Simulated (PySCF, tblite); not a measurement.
# S₂ (triplet): changes of charge, part 3 of 3

tblite 0.8.0 and PySCF 2.14.0. Atoms count from 0. The steps go on from the part before.

## Step 26: Single point (S₂− (quartet)): wB97X-D3(BJ)/ma-def2-TZVP in dichloromethane

Geometry: PBE0-D3(BJ)/ma-def2-SVP, that of another charge or spin state.

The job: settings as JSON, then the geometry in Å.

```
{"job": {"kind": "sp", "xc": "wB97X", "basis": "ma-def2-TZVP", "d3": "d3bj", "grid": 2, "solvent": "dichloromethane"}, "charge": -1, "multiplicity": 4}
S      0.955915    -0.012266     0.002015
S     -0.950411     0.014800    -0.030313
```

The program printed:

```text
coarse grid: 3248 points
cycle   1  E = -796.4023900424  dE =  2.550e-02  |g| = 1.236e-01  |ddm| = 5.968e+00
cycle   2  E = -796.4164961578  dE = -1.411e-02  |g| = 5.736e-02  |ddm| = 1.345e+00
cycle   3  E = -796.4182899637  dE = -1.794e-03  |g| = 1.958e-02  |ddm| = 4.757e-01
cycle   4  E = -796.4186121298  dE = -3.222e-04  |g| = 6.687e-03  |ddm| = 9.287e-02
cycle   5  E = -796.4187045656  dE = -9.244e-05  |g| = 2.240e-03  |ddm| = 4.869e-02
cycle   6  E = -796.4187273127  dE = -2.275e-05  |g| = 1.398e-03  |ddm| = 5.534e-02
cycle   7  E = -796.4187374260  dE = -1.011e-05  |g| = 6.262e-04  |ddm| = 5.803e-02
cycle   8  E = -796.4187406084  dE = -3.182e-06  |g| = 1.064e-04  |ddm| = 6.717e-02
final grid: 23496 points
cycle   9  E = -796.4266642766  dE = -7.100e-06  |g| = 8.873e-04  |ddm| = 1.197e-02
cycle  10  E = -796.4266645568  dE = -2.803e-07  |g| = 5.800e-04  |ddm| = 1.198e-02
cycle  11  E = -796.4266646760  dE = -1.192e-07  |g| = 5.793e-05  |ddm| = 2.267e-03
cycle  12  E = -796.4266646856  dE = -9.519e-09  |g| = 3.127e-05  |ddm| = 1.445e-03
converged SCF energy = -796.4266646856
```

Run time: 1.1 s. Hardware: 1 thread of Arm Neoverse V2, shared host.

## Step 27: Changes of charge: wB97X-D3(BJ)/ma-def2-TZVP

This step combines the energies above: geometries from PBE0-D3(BJ)/ma-def2-SVP, zero-point and thermal terms from PBE0-D3(BJ)/ma-def2-SVP.

The job: settings as JSON, then the geometry in Å.

```
{"job": {"kind": "rx", "dirs": [1, -1], "geom": {"xc": "PBE0", "basis": "ma-def2-SVP", "d3": "d3bj", "grid": 1}, "hess": 1, "level": {"xc": "wB97X", "basis": "ma-def2-TZVP", "d3": "d3bj", "solvents": ["dichloromethane"]}}, "charge": 0, "multiplicity": 3}
S      0.955915    -0.012266     0.002015
S     -0.950411     0.014800    -0.030313
```

Output (the driver's rows laid out field by field):

```text
ionisation and electron attachment, wB97X-D3(BJ)/ma-def2-TZVP // PBE0-D3(BJ)/ma-def2-SVP

row 1
  change                  oxidation
  charge                  1
  multiplicity            2
  vertical_ev             9.8255
  vertical_s2             0.757
  formula                 S2
  smiles                  S=[S+]
  kept                    yes
  pieces                  1
  point_group             Dinfh
  adiabatic_electronic_ev 9.6049
  adiabatic_ev            9.6123
  free_energy_ev          9.6252
  s2                      0.757
  bonds_moved             0 1 1.907 1.828
  spin_on                 0 S 0.5; 1 S 0.5
  charge_moved            0 S 0.5; 1 S 0.5
  vertical_back_ev        9.5752
  relaxation_parent_ev    0.0297
  relaxation_ion_ev       0.2206
  reorganisation_ev       0.2503
  solution                solvent dichloromethane, absolute_potential_v 7.0606, solvation_parent_kj -0.72, solvation_ion_kj -248.16

row 2
  change                  oxidation
  charge                  1
  multiplicity            4
  vertical_ev             11.8188
  vertical_s2             3.763
  not_relaxed             yes

row 3
  change                  reduction
  charge                  -1
  multiplicity            2
  vertical_ev             1.6348
  vertical_s2             0.757
  formula                 S2
  smiles                  [S][S-]
  kept                    yes
  pieces                  1
  point_group             Dinfh
  adiabatic_electronic_ev 1.7065
  adiabatic_ev            1.7159
  free_energy_ev          1.7094
  s2                      0.757
  bonds_moved             0 1 1.907 2.022
  spin_on                 0 S 0.5; 1 S 0.5
  charge_moved            1 S -0.5; 0 S -0.5
  vertical_back_ev        1.9982
  relaxation_parent_ev    0.2917
  relaxation_ion_ev       0.0717
  reorganisation_ev       0.3634
  solution                solvent dichloromethane, absolute_potential_v 3.9759, solvation_parent_kj -0.72, solvation_ion_kj -219.4

row 4
  change                  reduction
  charge                  -1
  multiplicity            4
  vertical_ev             -1.0647
  vertical_s2             3.764
  unbound                 yes
```

Wall time 31 s (1 thread of Arm Neoverse V2, shared host).

Energy taken up on oxidation, or given off on reduction (eV; adiabatic with zero-point energy):

```
                    change  product  vertical  adiabatic  free energy  reorganisation  ⟨S²⟩
oxidation (multiplicity 2)   S=[S+]      9.83       9.61         9.63            0.25  0.76
oxidation (multiplicity 4)        –     11.82          –            –               –     –
reduction (multiplicity 2)  [S][S-]      1.63       1.72         1.71            0.36  0.76
reduction (multiplicity 4)        –     -1.06          –            –               –     –
```

On oxidation to multiplicity 2 charge changes most on S0 (+0.50 e), S1 (+0.50 e); the spin sits on S0 (0.50), S1 (0.50); the bond S0–S1 goes from 1.907 to 1.828 Å; the absolute potential is 7.06 V in dichloromethane.

On reduction to multiplicity 2 charge changes most on S1 (-0.50 e), S0 (-0.50 e); the spin sits on S0 (0.50), S1 (0.50); the bond S0–S1 goes from 1.907 to 2.022 Å; the absolute potential is 3.98 V in dichloromethane.

## Step 28: Single point (S₂ (triplet)): wB97X-D3(BJ)/def2-SVP

Geometry: PBE0-D3(BJ)/ma-def2-SVP.

The job: settings as JSON, then the geometry in Å.

```
{"job": {"kind": "sp", "xc": "wB97X", "basis": "def2-SVP", "d3": "d3bj", "grid": 2, "scf": {"conv": 0.1}}, "charge": 0, "multiplicity": 3}
S      0.955915    -0.012266     0.002015
S     -0.950411     0.014800    -0.030313
```

The program printed:

```text
final grid: 23496 points
cycle   1  E = -796.1145909156  dE =  2.192e-02  |g| = 1.101e-01  |ddm| = 1.340e+00
converged SCF energy = -796.1145909156
```

Wall time 0.18 s (1 thread of Arm Neoverse V2, shared host).

A normal end doesn't make this result sound: the SCF threshold of 0.1 Eh is far too loose.

## Step 29: Single point (S2+ (doublet)): wB97X-D3(BJ)/def2-SVP

Geometry: PBE0-D3(BJ)/ma-def2-SVP, that of another charge or spin state.

The job: settings as JSON, then the geometry in Å.

```
{"job": {"kind": "sp", "xc": "wB97X", "basis": "def2-SVP", "d3": "d3bj", "grid": 2, "scf": {"conv": 0.1}}, "charge": 1, "multiplicity": 2}
S      0.955915    -0.012266     0.002015
S     -0.950411     0.014800    -0.030313
```

The program printed:

```text
final grid: 23496 points
cycle   1  E = -795.7217881769  dE =  4.147e-01  |g| = 2.382e-01  |ddm| = 1.345e+00
cycle   2  E = -795.7555228499  dE = -3.373e-02  |g| = 8.911e-02  |ddm| = 4.859e-01
converged SCF energy = -795.7555228499
```

Wall time 0.24 s (1 thread of Arm Neoverse V2, shared host).

A normal end doesn't make this result sound: the SCF threshold of 0.1 Eh is far too loose.

## Step 30: Single point (S2 (triplet)): wB97X-D3(BJ)/def2-SVP

Geometry: PBE0-D3(BJ)/ma-def2-SVP, that of another charge or spin state.

The job: settings as JSON, then the geometry in Å.

```
{"job": {"kind": "sp", "xc": "wB97X", "basis": "def2-SVP", "d3": "d3bj", "grid": 2, "scf": {"conv": 0.1}}, "charge": 0, "multiplicity": 3}
S      0.918882    -0.020589    -0.000511
S     -0.907864     0.025660    -0.056084
```

The program printed:

```text
final grid: 23496 points
cycle   1  E = -796.1115982314  dE =  1.513e-01  |g| = 1.107e-01  |ddm| = 1.381e+00
cycle   2  E = -796.1198601905  dE = -8.262e-03  |g| = 4.840e-02  |ddm| = 1.714e-01
converged SCF energy = -796.1198601905
```

Wall time 0.24 s (1 thread of Arm Neoverse V2, shared host).

It converged, yet the result is unsound: the SCF threshold of 0.1 Eh is far too loose.

## Step 31: Single point (S2+ (doublet), S=[S+]): wB97X-D3(BJ)/def2-SVP

Geometry: PBE0-D3(BJ)/ma-def2-SVP.

The job: settings as JSON, then the geometry in Å.

```
{"job": {"kind": "sp", "xc": "wB97X", "basis": "def2-SVP", "d3": "d3bj", "grid": 2, "scf": {"conv": 0.1}}, "charge": 1, "multiplicity": 2}
S      0.918882    -0.020589    -0.000511
S     -0.907864     0.025660    -0.056084
```

The program printed:

```text
final grid: 23496 points
cycle   1  E = -795.7282155737  dE =  5.347e-01  |g| = 2.383e-01  |ddm| = 1.375e+00
cycle   2  E = -795.7616696920  dE = -3.345e-02  |g| = 9.150e-02  |ddm| = 4.817e-01
converged SCF energy = -795.7616696920
```

Wall time 0.24 s (1 thread of Arm Neoverse V2, shared host).

A normal end doesn't make this result sound: the SCF threshold of 0.1 Eh is far too loose.

## Step 32: Single point (S2+ (quartet)): wB97X-D3(BJ)/def2-SVP

Geometry: PBE0-D3(BJ)/ma-def2-SVP, that of another charge or spin state.

The job: settings as JSON, then the geometry in Å.

```
{"job": {"kind": "sp", "xc": "wB97X", "basis": "def2-SVP", "d3": "d3bj", "grid": 2, "scf": {"conv": 0.1}}, "charge": 1, "multiplicity": 4}
S      0.955915    -0.012266     0.002015
S     -0.950411     0.014800    -0.030313
```

The program printed:

```text
final grid: 23496 points
cycle   1  E = -795.6336521573  dE =  5.029e-01  |g| = 2.758e-01  |ddm| = 1.423e+00
cycle   2  E = -795.6800276183  dE = -4.638e-02  |g| = 1.033e-01  |ddm| = 5.329e-01
converged SCF energy = -795.6800276183
```

It took 0.23 s on 1 thread of Arm Neoverse V2, shared host.

It converged, yet the result is unsound: the SCF threshold of 0.1 Eh is far too loose.

## Step 33: Single point (S₂− (doublet)): wB97X-D3(BJ)/def2-SVP

Geometry: PBE0-D3(BJ)/ma-def2-SVP, that of another charge or spin state.

The job: settings as JSON, then the geometry in Å.

```
{"job": {"kind": "sp", "xc": "wB97X", "basis": "def2-SVP", "d3": "d3bj", "grid": 2, "scf": {"conv": 0.1}}, "charge": -1, "multiplicity": 2}
S      0.955915    -0.012266     0.002015
S     -0.950411     0.014800    -0.030313
```

The program printed:

```text
final grid: 23496 points
cycle   1  E = -796.1454640384  dE = -8.950e-03  |g| = 1.531e-01  |ddm| = 1.335e+00
converged SCF energy = -796.1454640384
```

It took 0.19 s on 1 thread of Arm Neoverse V2, shared host.

It converged, yet the result is unsound: the SCF threshold of 0.1 Eh is far too loose.

## Step 34: Single point (S₂ (triplet)): wB97X-D3(BJ)/def2-SVP

Geometry: PBE0-D3(BJ)/ma-def2-SVP, that of another charge or spin state.

The job: settings as JSON, then the geometry in Å.

```
{"job": {"kind": "sp", "xc": "wB97X", "basis": "def2-SVP", "d3": "d3bj", "grid": 2, "scf": {"conv": 0.1}}, "charge": 0, "multiplicity": 3}
S      1.015644    -0.022870     0.001899
S     -1.004613     0.027914    -0.058506
```

The program printed:

```text
final grid: 23496 points
cycle   1  E = -796.1061083472  dE = -1.219e-01  |g| = 1.069e-01  |ddm| = 1.292e+00
cycle   2  E = -796.1137656058  dE = -7.657e-03  |g| = 4.497e-02  |ddm| = 1.554e-01
converged SCF energy = -796.1137656058
```

Run time: 0.23 s. Hardware: 1 thread of Arm Neoverse V2, shared host.

A normal end doesn't make this result sound: the SCF threshold of 0.1 Eh is far too loose.

## Step 35: Single point (S2− (doublet), [S][S-]): wB97X-D3(BJ)/def2-SVP

Geometry: PBE0-D3(BJ)/ma-def2-SVP.

The job: settings as JSON, then the geometry in Å.

```
{"job": {"kind": "sp", "xc": "wB97X", "basis": "def2-SVP", "d3": "d3bj", "grid": 2, "scf": {"conv": 0.1}}, "charge": -1, "multiplicity": 2}
S      1.015644    -0.022870     0.001899
S     -1.004613     0.027914    -0.058506
```

The program printed:

```text
final grid: 23496 points
cycle   1  E = -796.1523291925  dE = -1.681e-01  |g| = 1.454e-01  |ddm| = 1.273e+00
cycle   2  E = -796.1671886151  dE = -1.486e-02  |g| = 4.533e-02  |ddm| = 3.813e-01
converged SCF energy = -796.1671886151
```

It took 0.23 s on 1 thread of Arm Neoverse V2, shared host.

The run ended normally, but its values are not to be used for the molecule: the SCF threshold of 0.1 Eh is far too loose.

## Step 36: Single point (S2− (quartet)): wB97X-D3(BJ)/def2-SVP

Geometry: PBE0-D3(BJ)/ma-def2-SVP, that of another charge or spin state.

The job: settings as JSON, then the geometry in Å.

```
{"job": {"kind": "sp", "xc": "wB97X", "basis": "def2-SVP", "d3": "d3bj", "grid": 2, "scf": {"conv": 0.1}}, "charge": -1, "multiplicity": 4}
S      0.955915    -0.012266     0.002015
S     -0.950411     0.014800    -0.030313
```

The program printed:

```text
final grid: 23496 points
cycle   1  E = -795.9913634628  dE =  1.452e-01  |g| = 1.588e-01  |ddm| = 2.861e+00
cycle   2  E = -796.0088004667  dE = -1.744e-02  |g| = 5.608e-02  |ddm| = 6.771e-01
converged SCF energy = -796.0088004667
```

Run time: 0.23 s. Hardware: 1 thread of Arm Neoverse V2, shared host.

A normal end doesn't make this result sound: the SCF threshold of 0.1 Eh is far too loose.

## Step 37: Changes of charge: wB97X-D3(BJ)/def2-SVP

This step combines the energies above: geometries from PBE0-D3(BJ)/ma-def2-SVP, zero-point and thermal terms from PBE0-D3(BJ)/ma-def2-SVP.

The job: settings as JSON, then the geometry in Å.

```
{"job": {"kind": "rx", "dirs": [1, -1], "geom": {"xc": "PBE0", "basis": "ma-def2-SVP", "d3": "d3bj", "grid": 1}, "hess": 1, "level": {"xc": "wB97X", "basis": "def2-SVP", "d3": "d3bj", "scf": {"conv": 0.1}}}, "charge": 0, "multiplicity": 3}
S      0.955915    -0.012266     0.002015
S     -0.950411     0.014800    -0.030313
```

Output (the driver's rows laid out field by field):

```text
ionisation and electron attachment, wB97X-D3(BJ)/def2-SVP // PBE0-D3(BJ)/ma-def2-SVP

row 1
  change                  oxidation
  charge                  1
  multiplicity            2
  vertical_ev             9.7707
  vertical_s2             0.752
  formula                 S2
  smiles                  S=[S+]
  kept                    yes
  pieces                  1
  point_group             Dinfh
  adiabatic_electronic_ev 9.6035
  adiabatic_ev            9.6109
  free_energy_ev          9.6238
  s2                      0.752
  bonds_moved             0 1 1.907 1.828
  spin_on                 1 S 0.5; 0 S 0.5
  charge_moved            1 S 0.5; 0 S 0.5
  vertical_back_ev        9.7469
  relaxation_parent_ev    -0.1434
  relaxation_ion_ev       0.1673
  reorganisation_ev       0.0239
  faults                  relaxed_structure_higher_than_vertical

row 2
  change                  oxidation
  charge                  1
  multiplicity            4
  vertical_ev             11.8251
  vertical_s2             3.753

row 3
  change                  reduction
  charge                  -1
  multiplicity            2
  vertical_ev             0.8401
  vertical_s2             0.75
  formula                 S2
  smiles                  [S][S-]
  kept                    yes
  pieces                  1
  point_group             Dinfh
  adiabatic_electronic_ev 1.4313
  adiabatic_ev            1.4407
  free_energy_ev          1.4341
  s2                      0.752
  bonds_moved             0 1 1.907 2.022
  spin_on                 1 S 0.5; 0 S 0.5
  charge_moved            1 S -0.5; 0 S -0.5
  vertical_back_ev        1.4537
  relaxation_parent_ev    0.0225
  relaxation_ion_ev       0.5912
  reorganisation_ev       0.6137

row 4
  change                  reduction
  charge                  -1
  multiplicity            4
  vertical_ev             -2.8787
  vertical_s2             3.753
```

Wall time 2.3 s (1 thread of Arm Neoverse V2, shared host).

What is wrong: the input is at fault (the SCF threshold is far too loose), so its values are no properties of the molecule.

## Step 38: Results

The summary covers parts 1 to 3.

| quantity | value |
| --- | --- |
| highest mode | 717 cm⁻¹, infrared intensity under 0.5 km/mol |
| zero-point energy (GFN2-xTB) | 1.0 kcal/mol |
| point group | Dinfh |
| rotational constants (main isotopes) | 8.69, 8.69 GHz |
| ionisation energy (wB97X-D3(BJ)/ma-def2-TZVP) | vertical 9.83 eV, adiabatic 9.61 eV |
| ionisation energy (wB97X-D3(BJ)/ma-def2-TZVP) | vertical 11.82 eV |
| electron affinity (wB97X-D3(BJ)/ma-def2-TZVP) | vertical 1.63 eV, adiabatic 1.72 eV |
| electron affinity (wB97X-D3(BJ)/ma-def2-TZVP) | vertical -1.06 eV (unbound: the value hangs on the basis) |
| runs | 0 failed, 10 ended on unsound input |

The one mode is real. Unscaled tight-binding wavenumbers are off by several per cent, some by more. Its intensities can rank the bands wrongly. With PBE0/ma-def2-SVP, its start was all but relaxed already: 2 steps gained 0.7 meV. At wB97X-D3(BJ)/ma-def2-TZVP, relaxation with the zero-point term after oxidation moves the energy taken up from 9.83 eV (vertical) to 9.61 eV (adiabatic, with zero-point energy). At wB97X-D3(BJ)/ma-def2-TZVP, relaxation with the zero-point term after reduction moves the energy given off from 1.63 eV (vertical) to 1.72 eV (adiabatic, with zero-point energy).
